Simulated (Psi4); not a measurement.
**CsCl (SMILES [Cl][Cs]): B3LYP/def2-QZVP (core potential, sweep point 5)**

What is the energy change on altering one bond length of CsCl at B3LYP/def2-QZVP (core potential, sweep point 5)? 

Program for the calculation: Psi4 1.11.

**Experimental background.**

The equilibrium Cs–Cl distance is 2.9063 Å by microwave spectroscopy, a compiled value [2]; another compilation gives 2.91 Å [1], which is the same length to fewer decimals. Two compiled bond energies refer to the diatomic molecule: 435 kJ/mol [4], an older figure that later values slightly exceed, and 105 kcal/mol [5], which is about 4 kJ/mol higher. Separation into the ions Cs⁺ and Cl⁻ takes 4.870 eV, a compiled experimental De [3]. This is a different quantity from the energy needed to form neutral atoms, and it is larger by about 0.3 eV, because ionizing caesium costs more than chlorine returns on taking up the electron. The equilibrium distance and De both refer to the potential minimum and can be set directly beside a static calculation, whereas a dissociation energy counted from the vibrational ground state is smaller by the zero-point energy, roughly 0.01 eV.

The compiled electric dipole moments are 10.36 D [1], 10.42 D [7] and 10.5 D [6]. The last is an old value, slightly above the modern one of about 10.4 D. For the quadrupole coupling of the ³⁵Cl nucleus, a magnitude of 3 MHz is compiled [8]; this is a rough, old figure, and later measurements give a smaller coupling, so it indicates only that the coupling is weak and is no test of a calculated field gradient.

Sources

[1] a printed reference work, on dipole moments and bond data of small molecules
[2] a printed reference work, on bond lengths and angles of gas-phase inorganic molecules
[3] a printed reference work, on ionic bond model for alkali halide molecules
[4] a printed reference work, on melting points, boiling points and bond dissociation energies
[5] a printed reference work, on polar covalence and bond energies of gaseous halides
[6] a printed reference work, on ionic character and dipole moments of diatomics
[7] a printed reference work, on bond lengths and dipole moments of small molecules
[8] a printed reference work, on nuclear quadrupole coupling in diatomic halides

The runs below aren't set against these values.

### Step 1. The system as given

The species is CsCl (2 atoms), meant as a singlet with charge 0. As SMILES, `[Cl][Cs]`. The bond length is the measured one.

Bond lengths: Cl1–Cs2 2.906 Å.

### Step 2. The energy at B3LYP/def2-QZVP (core potential, sweep point 5)

File calc.dat:

```
memory 1600 MB

molecule {
  0 1
  Cl     0.000000     0.000000     0.000000
  Cs     0.000000     0.000000     2.906272
  symmetry c1
}

set basis def2-QZVP
set puream true
set scf_type pk
set dft_radial_points 99
set dft_spherical_points 590

e = energy('b3lyp')
```

Started as:

```sh
$ psi4 calc.dat calc.out -n 1
```

calc.out:

```text
[...]
    !!!  WARNING: ECP capability is in beta. Please check occupations closely.  !!!
[...]
  Running in c1 symmetry.
[...]
  Nuclear repulsion =   27.858408721726676
[...]
  Multiplicity = 1
[...]
  Nalpha       = 13
  Nbeta        = 13
[...]
    Number of basis functions: 118
[...]
   @RKS iter   1:  -480.38061052606008   -4.97266e-01   4.17302e-03 ADIIS/DIIS
[...]
   @RKS iter   8:  -480.49033784836865   -1.28343e-07   4.01066e-07 DIIS
[...]
    Orbital Energies [Eh]
    ---------------------
    Doubly Occupied:
       1A   -101.386596     2A     -9.318684     3A     -7.075040
       4A     -7.074992     5A     -7.074992     6A     -1.058175
       7A     -0.675410     8A     -0.536999     9A     -0.536999
      10A     -0.525907    11A     -0.216280    12A     -0.214249
      13A     -0.214249
[...]
  @RKS Final Energy:  -480.49033784836865
   => Energetics <=
    Nuclear Repulsion Energy =             27.8584087217266756
    One-Electron Energy =                -726.8015171571443034
    Two-Electron Energy =                 243.8940562075936782
    DFT Exchange-Correlation Energy =     -25.4412856205447895
    Empirical Dispersion Energy =           0.0000000000000000
    VV10 Nonlocal Energy =                  0.0000000000000000
    Total Energy =                       -480.4903378483686538
[...]
 Multipole Moments:
 ------------------------------------------------------------------------------------
     Multipole            Electronic (a.u.)      Nuclear  (a.u.)        Total (a.u.)
 ------------------------------------------------------------------------------------
 L = 1.  Multiply by 2.5417464519 to convert [e a0] to [Debye]
 Dipole X            :          0.0000000            0.0000000            0.0000000
 Dipole Y            :          0.0000000            0.0000000            0.0000000
 Dipole Z            :         67.5897112          -63.6205596            3.9691516
 Magnitude           :                                                    3.9691516
[...]
```

Run time: 5.7 s. Hardware: 1 thread of Intel Xeon 6975P-C (Granite Rapids), shared host; peak memory 0.76 GiB.

### Step 3. The distorted shape at the same level

File job.inp:

```
memory 1600 mb

molecule geom {
  0 1
  Cl     0.000000     0.000000    -2.325028
  Cs     0.000000     0.000000     2.906272
  units angstrom
  symmetry c1
}

set {
  puream true
  scf_type pk
  dft_radial_points 99
  dft_spherical_points 590
}

result = energy("b3lyp/def2-QZVP")
```

Started as:

```sh
$ psi4 job.inp job.out -n 1
```

job.out:

```text
[...]
    !!!  WARNING: ECP capability is in beta. Please check occupations closely.  !!!
[...]
  Running in c1 symmetry.
[...]
  Nuclear repulsion =   15.476862965708332
[...]
  Multiplicity = 1
[...]
  Nalpha       = 13
  Nbeta        = 13
[...]
    Number of basis functions: 118
[...]
   @RKS iter   1:  -480.29927217282568   -5.35862e-01   4.32385e-03 DIIS/ADIIS
[...]
   @RKS iter  11:  -480.42370212096512   -3.65018e-08   1.79862e-07 DIIS
[...]
    Orbital Energies [Eh]
    ---------------------
    Doubly Occupied:
       1A   -101.322034     2A     -9.251945     3A     -7.009386
       4A     -7.008006     5A     -7.008006     6A     -1.145739
       7A     -0.620323     8A     -0.620323     9A     -0.617291
      10A     -0.595032    11A     -0.143601    12A     -0.140085
      13A     -0.140085
[...]
  @RKS Final Energy:  -480.42370212096512
   => Energetics <=
    Nuclear Repulsion Energy =             15.4768629657083316
    One-Electron Energy =                -702.5089836675358583
    Two-Electron Energy =                 232.0022975905941394
    DFT Exchange-Correlation Energy =     -25.3938790097316698
    Empirical Dispersion Energy =           0.0000000000000000
    VV10 Nonlocal Energy =                  0.0000000000000000
    Total Energy =                       -480.4237021209651175
[...]
 Multipole Moments:
 ------------------------------------------------------------------------------------
     Multipole            Electronic (a.u.)      Nuclear  (a.u.)        Total (a.u.)
 ------------------------------------------------------------------------------------
 L = 1.  Multiply by 2.5417464519 to convert [e a0] to [Debye]
 Dipole X            :         -0.0000000            0.0000000           -0.0000000
 Dipole Y            :         -0.0000000            0.0000000           -0.0000000
 Dipole Z            :        123.2837336         -114.5172349            8.7664986
 Magnitude           :                                                    8.7664986
[...]
```

Wall time 6.3 s (1 thread of Intel Xeon 6975P-C (Granite Rapids), shared host); peak memory 0.74 GiB.

### Step 4. Summary of results

At B3LYP/def2-QZVP (core potential, sweep point 5):

| quantity | value |
| --- | --- |
| first shape: total energy | -480.49034 Eh |
| first shape: dipole moment | 10.09 D |
| first shape: HOMO energy | -5.83 eV |
| first shape: LUMO energy | -1.38 eV |
| first shape: HOMO–LUMO gap | 4.45 eV |
| distorted shape: total energy | -480.42370 Eh |
| distorted shape: dipole moment | 22.28 D |
| distorted shape: HOMO energy | -3.81 eV |
| distorted shape: LUMO energy | -2.72 eV |
| distorted shape: HOMO–LUMO gap | 1.10 eV |
| energy change with the Cl1–Cs2 bond stretched from 2.906 to 5.231 Å | 1.813 eV |

What this shows: With the Cl1–Cs2 bond stretched from 2.906 to 5.231 Å the energy rises by 1.81 eV (175 kJ/mol). The first shape isn't relaxed at this level, so the change isn't measured from a minimum.
